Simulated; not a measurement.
# Si2 (triplet): small, medium and large basis sets

Aim: see how fast density functionals and correlated methods converge with the basis set for Si2 (triplet).

The runs use an electronic-structure code, Gaussian basis; one geometry, several basis sets.

Levels to be run: PBE0-D4/def2-SVP; ωB97M-V/def2-SVP; PBE0-D4/def2-QZVPP; ωB97M-V/def2-QZVPP; CCSD(T)/cc-pV(D+d)Z; CCSD(T)/cc-pV(T+d)Z; CCSD(T)/cc-pV(Q+d)Z; the functionals' def2-TZVPP values are taken from earlier runs.

**1. The geometry**

An earlier PBE0-D4 in a triple-zeta def2 set relaxation fixed the geometry.

SMILES `[Si]=[Si]`, 2 atoms, charge 0, spin multiplicity 3.

Atoms are counted from 1 here; the program's logs count them from 0.

Bond lengths: Si1–Si2 2.255 Å.

Coordinates:

```
Si    0.00000    0.00000   -0.04019
Si    0.00000    0.00000    2.21440
```

**2. PBE0-D4 in def2-SVP**

File in.yaml:

```yaml
crystal:
  periodic: [false, false, false]
  atoms:
    - {symbol: Si, position_ang: [0.000000, -0.000000, -0.040189]}
    - {symbol: Si, position_ang: [-0.000000, 0.000000, 2.214399]}
basis:
  gaussian: {orbitals: def2-SVP}
magnetization: {spin_polarized: true, initial_magnetization: 2}
hamiltonian: {xc: pbe0, dispersion: d4}
output: {orbitals: {seedname: orbitals}}
```

Started as:

```bash
$ dft run in.yaml --threads 2 --pin off --events-out ev --progress --plain --max-ram 32768MiB --backend cpu
```

The runs that follow: ωB97M-V in def2-SVP; PBE0-D4 in def2-QZVPP; ωB97M-V in def2-QZVPP; CCSD(T) in cc-pV(D+d)Z; CCSD(T) in cc-pV(T+d)Z; CCSD(T) in cc-pV(Q+d)Z.

**Question.** What will the summary of the whole plan be? Wanted: MP2 correlation recovered, cc-pV(D+d)Z; MP2 correlation recovered, cc-pV(T+d)Z; MP2 correlation recovered, cc-pV(Q+d)Z; CCSD(T) limit from def2 sets; PBE0-D4: double and triple zeta above quadruple; ωB97M-V: double and triple zeta above quadruple.

The runs gave:

| quantity | value |
| --- | --- |
| MP2 correlation recovered, cc-pV(D+d)Z | 72.4 % |
| MP2 correlation recovered, cc-pV(T+d)Z | 88.9 % |
| MP2 correlation recovered, cc-pV(Q+d)Z | 95.4 % |
| CCSD(T) limit from def2 sets (earlier runs) less the limit of this series | -77 meV |
| PBE0-D4: double and triple zeta above quadruple | 5.88, 0.51 eV |
| ωB97M-V: double and triple zeta above quadruple | 5.87, 0.49 eV |

In words: PBE0-D4 gains 5.38 eV from double to triple zeta, then 0.51 eV more. Correlation climbs from 72 % (cc-pV(D+d)Z) to 95 % (cc-pV(Q+d)Z) of the limit; Hartree-Fock is 0.036 eV from its own by then. A limit from the def2 sets, made apart, differs by 77 meV, a least measure of the doubt on such a limit. These are total energies; as a rule much of such shifts cancels in differences, which this series doesn't test.

**Sources of the measured values.**

Disilicon, Si₂: bond, vibration and ionisation of the free molecule

Si₂ has a triplet ground state, X ³Σg⁻, in which a filled σ orbital and two unpaired electrons in the bonding π orbitals together make up roughly a double bond. Reference works put its equilibrium length at 2.24 Å [2], 2.245 Å [3] and 2.25 Å [4], which agree within rounding. The harmonic frequency ωe of the same state is compiled as 510.9 cm⁻¹ [2] and 511.0 cm⁻¹ [4], from spectroscopic data.

The strength of the bond is less settled: the compiled dissociation energies are 314 kJ/mol [5] and 78.1 kcal/mol [6], the second being higher by about 13 kJ/mol. It also lies above the usual value of about 310 kJ/mol, to which the first is close. A dissociation energy taken at zero kelvin, from the lowest vibrational level to ground-state atoms, is smaller than the well depth from a calculation without spin-orbit coupling by about 7 kJ/mol, of which zero-point motion makes up about 3 and the spin-orbit lowering of the two atoms about 4.

Removing one electron from the dimer takes 7.92 eV, a compiled first ionisation potential [1].

Two excited states are represented by compiled frequencies from electronic absorption of matrix-isolated molecules. The D ³Πu state has ωe = 530 cm⁻¹, for silicon vapour trapped in neon or argon [7], slightly above the ground-state frequency. The H ³Σu⁻ state has only 260 cm⁻¹, at 14 K in a matrix where silane had been photolysed [7], which points to a much softer bond.

Sources

[1] a printed reference work, on ionic radii, ionisation potentials and electron affinities
[2] a printed reference work, on molecular orbitals and spectroscopic parameters of dimers
[3] a printed reference work, on spectroscopic constants of diatomic molecules
[4] a printed reference work, on spectroscopic constants of diatomic molecules
[5] a printed reference work, on melting points, boiling points and bond dissociation energies
[6] a printed reference work, on polar covalent bond energies of small molecules
[7] a printed reference work, on spectra of matrix-isolated diatomic molecules

Time and hardware: 9 of the runs behind this (inputs of 2 atoms) needed 0.76 to 23 s of wall time each (median 7 s), on 2 threads of AMD EPYC 7R13. Of these: PBE0-D4/def2-SVP single point, 0.76 s; PBE0-D4/def2-TZVPP single point, 4.6 s; CCSD(T)/cc-pV(D+d)Z single point, 4.6 s; PBE0-D4/def2-QZVPP single point, 9 s; wB97M-V/def2-TZVPP single point, 18 s; wB97M-V/def2-QZVPP single point, 23 s. This isn't a like-for-like benchmark. The hosts were shared, so the times are rough. The program was a development build.
